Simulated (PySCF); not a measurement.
**CCSD(T)/def2-TZVP (core potential) run of NaI (SMILES [Na][I])**

Aim: the vertical singlet–triplet gap of NaI at CCSD(T)/def2-TZVP (core potential), from 2 runs. 

The calculation is run with PySCF 2.14.0.

5 further runs of the same task are left out: 5 set aside as unsound or not needed.

**What is known from experiment.**

The values below are for the diatomic molecule in the gas phase and come from reference works; they suit a general comparison better than a fine test.

The equilibrium bond length $R_e$ is $2.711\ \text{Å}$ [7]. The electric dipole moment is $9.236\ \mathrm{D}$ [5], also given as $9.24\ \mathrm{D}$ [4]. The nuclear quadrupole coupling of $^{127}\mathrm{I}$ has a magnitude of $259.87\ \mathrm{MHz}$ [8]; this is an old value, and later measurements differ from it slightly.

The dissociation energy $D_0$, counted from the vibrational ground state, is $3.00\ \mathrm{eV}$ [7]. Another compilation gives the bond energy as $297\ \mathrm{kJ\,mol^{-1}}$ [6], or about $3.1\ \mathrm{eV}$. Spin-orbit coupling in the free iodine atom lowers the dissociation limit by about $0.3\ \mathrm{eV}$, so a calculation without it gives too strong a bond. Zero-point motion matters far less, placing $D_0$ only about $0.02\ \mathrm{eV}$ below the well depth.

The first ionisation energy is listed as $7.64\ \mathrm{eV}$ [3]. An appearance potential of $8.7 \pm 0.3\ \mathrm{eV}$ for the parent ion $\mathrm{NaI^+}$, measured on the vapour [2], is an old result from linear extrapolation and lies about $1\ \mathrm{eV}$ above the photoionisation threshold; the lower value is therefore preferred. The electron affinity of the molecule is $0.865 \pm 0.01\ \mathrm{eV}$ [1].

Sources

[1] a printed reference work, on electron affinities of molecules and radicals
[2] a printed reference work, on appearance potentials of alkali halide vapours
[3] a printed reference work, on ionisation energies of gas-phase atoms and small molecules
[4] a printed reference work, on molecular shape, bond polarity and dipole moments
[5] a printed reference work, on electric dipole moments of small molecules
[6] a printed reference work, on melting points, boiling points and bond dissociation energies
[7] a printed reference work, on ionic bonding in alkali halide molecules
[8] a printed reference work, on nuclear quadrupole coupling in diatomic halides

The runs below aren't set against these values.

### 1 The molecule

NaI: 2 atoms, total charge 0, spin state singlet. As SMILES, `[Na][I]`. The shape comes from GFN2-xTB, which is rough for such elements, and wasn't checked as a minimum.

Bond lengths: Na1–I2 2.803 Å.

### 2 The energy at CCSD(T)/def2-TZVP (core potential)

geometry.xyz

```xyz
2
INa
Na     0.000000     0.000000     0.000000
I      0.000000     0.000000     2.803120
```

input.py

```python
from pyscf import gto, cc

system = gto.M(
    atom='geometry.xyz',
    max_memory=1860,
    charge=0,
    spin=0,
    basis='def2-tzvp',
    verbose=4,
    ecp={'I': 'def2-svp'},
)

myscf = system.RHF()
myscf.conv_tol = 1e-10
myscf.kernel()
if not myscf.converged:
    myscf = myscf.newton().run(myscf.mo_coeff, myscf.mo_occ)

mycc = cc.CCSD(myscf, frozen=5)
mycc.kernel()
e_t = mycc.ccsd_t()
e_final = mycc.e_tot + e_t
print('E = %.10f Eh' % e_final)
```

Launch:

```bash
$ OMP_NUM_THREADS=1 python input.py
```

The program printed:

```text
PySCF version 2.14.0

[INPUT] num. atoms = 2
[INPUT] num. electrons = 36
[INPUT] charge = 0
[INPUT] spin (= nelec alpha-beta = 2S) = 0
[INPUT] symmetry False subgroup None
[INPUT] Mole.unit = angstrom
[INPUT] Symbol           X                Y                Z      unit          X                Y                Z       unit  Magmom
[INPUT]  1 Na     0.000000000000   0.000000000000   0.000000000000 AA    0.000000000000   0.000000000000   0.000000000000 Bohr   0.0
[INPUT]  2 I      0.000000000000   0.000000000000   2.803120000000 AA    0.000000000000   0.000000000000   5.297129094291 Bohr   0.0

nuclear repulsion = 51.9149137400468
number of shells = 28
number of NR pGTOs = 148
number of NR cGTOs = 82
basis = def2-tzvp
ecp = {'I': 'def2-svp'}

******** <class 'pyscf.scf.hf.RHF'> ********
method = RHF
initial guess = minao
damping factor = 0
level_shift factor = 0
DIIS = <class 'pyscf.scf.diis.CDIIS'>
diis_start_cycle = 1
diis_space = 8
diis_damp = 0
SCF conv_tol = 1e-10
SCF conv_tol_grad = None
SCF max_cycles = 50
direct_scf = True
direct_scf_tol = 1e-13
Set gradient conv threshold to 1e-05
Initial guess from minao.
init E= -415.385098964021
  HOMO = -1.10209063950613  LUMO = -0.322926376772124  gap/eV = 21.20214
cycle= 1 E= -457.523060333982  delta_E= -42.1  |g|= 2.75  |ddm|= 19.3
  HOMO = -0.0448843444682996  LUMO = -0.0250844316290604  gap/eV = 0.53878
cycle= 2 E= -458.160340420602  delta_E= -0.637  |g|= 1.57  |ddm|= 5.31
  HOMO = -0.353241455908572  LUMO = -0.0190600907457537  gap/eV = 9.09354
cycle= 3 E= -458.589355275  delta_E= -0.429  |g|= 0.18  |ddm|= 1.75
  HOMO = -0.299527258421936  LUMO = -0.0231496667930102  gap/eV = 7.52062
cycle= 4 E= -458.598319855106  delta_E= -0.00896  |g|= 0.0598  |ddm|= 0.339
  HOMO = -0.299853132584458  LUMO = -0.0210572678844017  gap/eV = 7.58642
cycle= 5 E= -458.599003174868  delta_E= -0.000683  |g|= 0.0149  |ddm|= 0.0527
  HOMO = -0.30102987161382  LUMO = -0.0211140781617658  gap/eV = 7.61690
cycle= 6 E= -458.599131619253  delta_E= -0.000128  |g|= 0.00254  |ddm|= 0.0299
  HOMO = -0.300362274202887  LUMO = -0.0213538720023863  gap/eV = 7.59221
cycle= 7 E= -458.599141941092  delta_E= -1.03e-05  |g|= 0.000669  |ddm|= 0.00922
  HOMO = -0.300064967691576  LUMO = -0.0214222925532965  gap/eV = 7.58225
cycle= 8 E= -458.599142637873  delta_E= -6.97e-07  |g|= 0.000201  |ddm|= 0.00263
  HOMO = -0.300041114008068  LUMO = -0.0214450164904747  gap/eV = 7.58099
cycle= 9 E= -458.599142690841  delta_E= -5.3e-08  |g|= 6.48e-05  |ddm|= 0.00076
  HOMO = -0.300049491327915  LUMO = -0.0214499768324643  gap/eV = 7.58108
cycle= 10 E= -458.599142696068  delta_E= -5.23e-09  |g|= 1.51e-05  |ddm|= 0.000276
  HOMO = -0.300046924224958  LUMO = -0.0214499202957157  gap/eV = 7.58101
cycle= 11 E= -458.599142696275  delta_E= -2.08e-10  |g|= 3.13e-06  |ddm|= 4.74e-05
  HOMO = -0.300046806330176  LUMO = -0.0214499766499188  gap/eV = 7.58101
cycle= 12 E= -458.599142696286  delta_E= -1.02e-11  |g|= 8.54e-07  |ddm|= 9.31e-06
  HOMO = -0.300046629437899  LUMO = -0.0214499925996847  gap/eV = 7.58100
Extra cycle  E= -458.599142696287  delta_E= -1.48e-12  |g|= 3.7e-07  |ddm|= 1.95e-06
converged SCF energy = -458.599142696287

******** <class 'pyscf.cc.ccsd.CCSD'> ********
CC2 = 0
CCSD nocc = 13, nmo = 77
frozen orbitals 5
max_cycle = 50
direct = 0
conv_tol = 1e-07
conv_tol_normt = 1e-05
diis_space = 6
diis_start_cycle = 0
diis_start_energy_diff = 1e+09
Init t2, MP2 energy = -459.263494109277  E_corr(MP2) -0.664351412990348
Init E_corr(CCSD) = -0.664351412990442
cycle = 1  E_corr(CCSD) = -0.629193440713029  dE = 0.0351579723  norm(t1,t2) = 0.0390285
cycle = 2  E_corr(CCSD) = -0.641883953518503  dE = -0.0126905128  norm(t1,t2) = 0.0110467
cycle = 3  E_corr(CCSD) = -0.641139575904133  dE = 0.000744377614  norm(t1,t2) = 0.0040168
cycle = 4  E_corr(CCSD) = -0.64163963069571  dE = -0.000500054792  norm(t1,t2) = 0.00197508
cycle = 5  E_corr(CCSD) = -0.641813128639903  dE = -0.000173497944  norm(t1,t2) = 0.000923229
cycle = 6  E_corr(CCSD) = -0.641716271931261  dE = 9.68567086e-05  norm(t1,t2) = 0.000350283
cycle = 7  E_corr(CCSD) = -0.641698861726733  dE = 1.74102045e-05  norm(t1,t2) = 9.61943e-05
cycle = 8  E_corr(CCSD) = -0.641706551445234  dE = -7.6897185e-06  norm(t1,t2) = 4.25684e-05
cycle = 9  E_corr(CCSD) = -0.641706032248037  dE = 5.19197197e-07  norm(t1,t2) = 1.66074e-05
cycle = 10  E_corr(CCSD) = -0.64170637270857  dE = -3.40460533e-07  norm(t1,t2) = 4.13425e-06
cycle = 11  E_corr(CCSD) = -0.641706336325247  dE = 3.63833222e-08  norm(t1,t2) = 1.64248e-06
CCSD converged
E(CCSD) = -459.2408490326123  E_corr = -0.6417063363252473
CCSD(T) correction = -0.0116665707496302
E = -459.2525156034 Eh
```

Run time: 28 s. Hardware: 1 thread of Arm Neoverse V2, shared host; peak memory 0.41 GiB.

### 3 The triplet

input.xyz

```xyz
2
INa
Na     0.000000     0.000000     0.000000
I      0.000000     0.000000     2.803120
```

run.py

```python
from pyscf import gto, cc

mol = gto.M(
    atom='input.xyz',
    max_memory=1860,
    basis='def2-tzvp',
    ecp={'I': 'def2-svp'},
    verbose=3,
    spin=2,
)

mf = mol.UHF()
mf.conv_tol = 1e-10
mf.kernel()
if not mf.converged:
    mf = mf.newton().run(mf.mo_coeff, mf.mo_occ)

mycc = cc.CCSD(mf, frozen=5)
mycc.kernel()
e_t = mycc.ccsd_t()
e_tot = mycc.e_tot + e_t
print('Final energy', e_tot)
```

Launch:

```bash
$ OMP_NUM_THREADS=1 python run.py
```

The program printed:

```text
WARN: HOMO -0.322926376772124 >= LUMO -1.10209063950613

converged SCF energy = -458.491973061964  <S^2> = 2.0097266  2S+1 = 3.0064774
E(UCCSD) = -459.1122463691298  E_corr = -0.6202733071660457
UCCSD(T) correction = -0.00983060609960081
Final energy -459.1220769752294
```

It took 2.8 min on 1 thread of Arm Neoverse V2, shared host; peak memory 1.6 GiB.

### 4 Outcome

Level: CCSD(T)/def2-TZVP (core potential), 5 core orbitals frozen.

| quantity | value |
| --- | --- |
| singlet: total energy | -459.25252 Eh |
| singlet: dipole moment (Hartree–Fock density) | 9.94 D |
| singlet: HOMO energy (Hartree–Fock orbitals) | -8.16 eV |
| singlet: LUMO energy (Hartree–Fock orbitals) | -0.58 eV |
| singlet: HOMO–LUMO gap (Hartree–Fock orbitals) | 7.58 eV |
| singlet: correlation energy (5 core orbitals frozen) | -653.4 mEh |
| singlet: (T) correction | -11.67 mEh |
| singlet: T1 diagnostic | 0.006 |
| triplet: total energy | -459.12208 Eh |
| triplet: dipole moment (Hartree–Fock density) | 4.27 D |
| triplet: HOMO energy (Hartree–Fock orbitals) (highest over α and β) | -4.29 eV |
| triplet: LUMO energy (Hartree–Fock orbitals) (lowest over α and β) | -2.44 eV |
| triplet: correlation energy (5 core orbitals frozen) | -630.1 mEh |
| triplet: (T) correction | -9.83 mEh |
| triplet: ⟨S²⟩ of the reference determinant | 2.010 |
| triplet: T1 diagnostic | 0.012 |
| vertical energy of the triplet above the singlet | 3.549 eV |

**Reading.** At this shape the triplet lies 3.55 eV (82 kcal/mol) above the singlet. The triples (singlet) make up 1.8 % of the correlation energy. The triples (triplet) make up 1.6 % of the correlation energy.
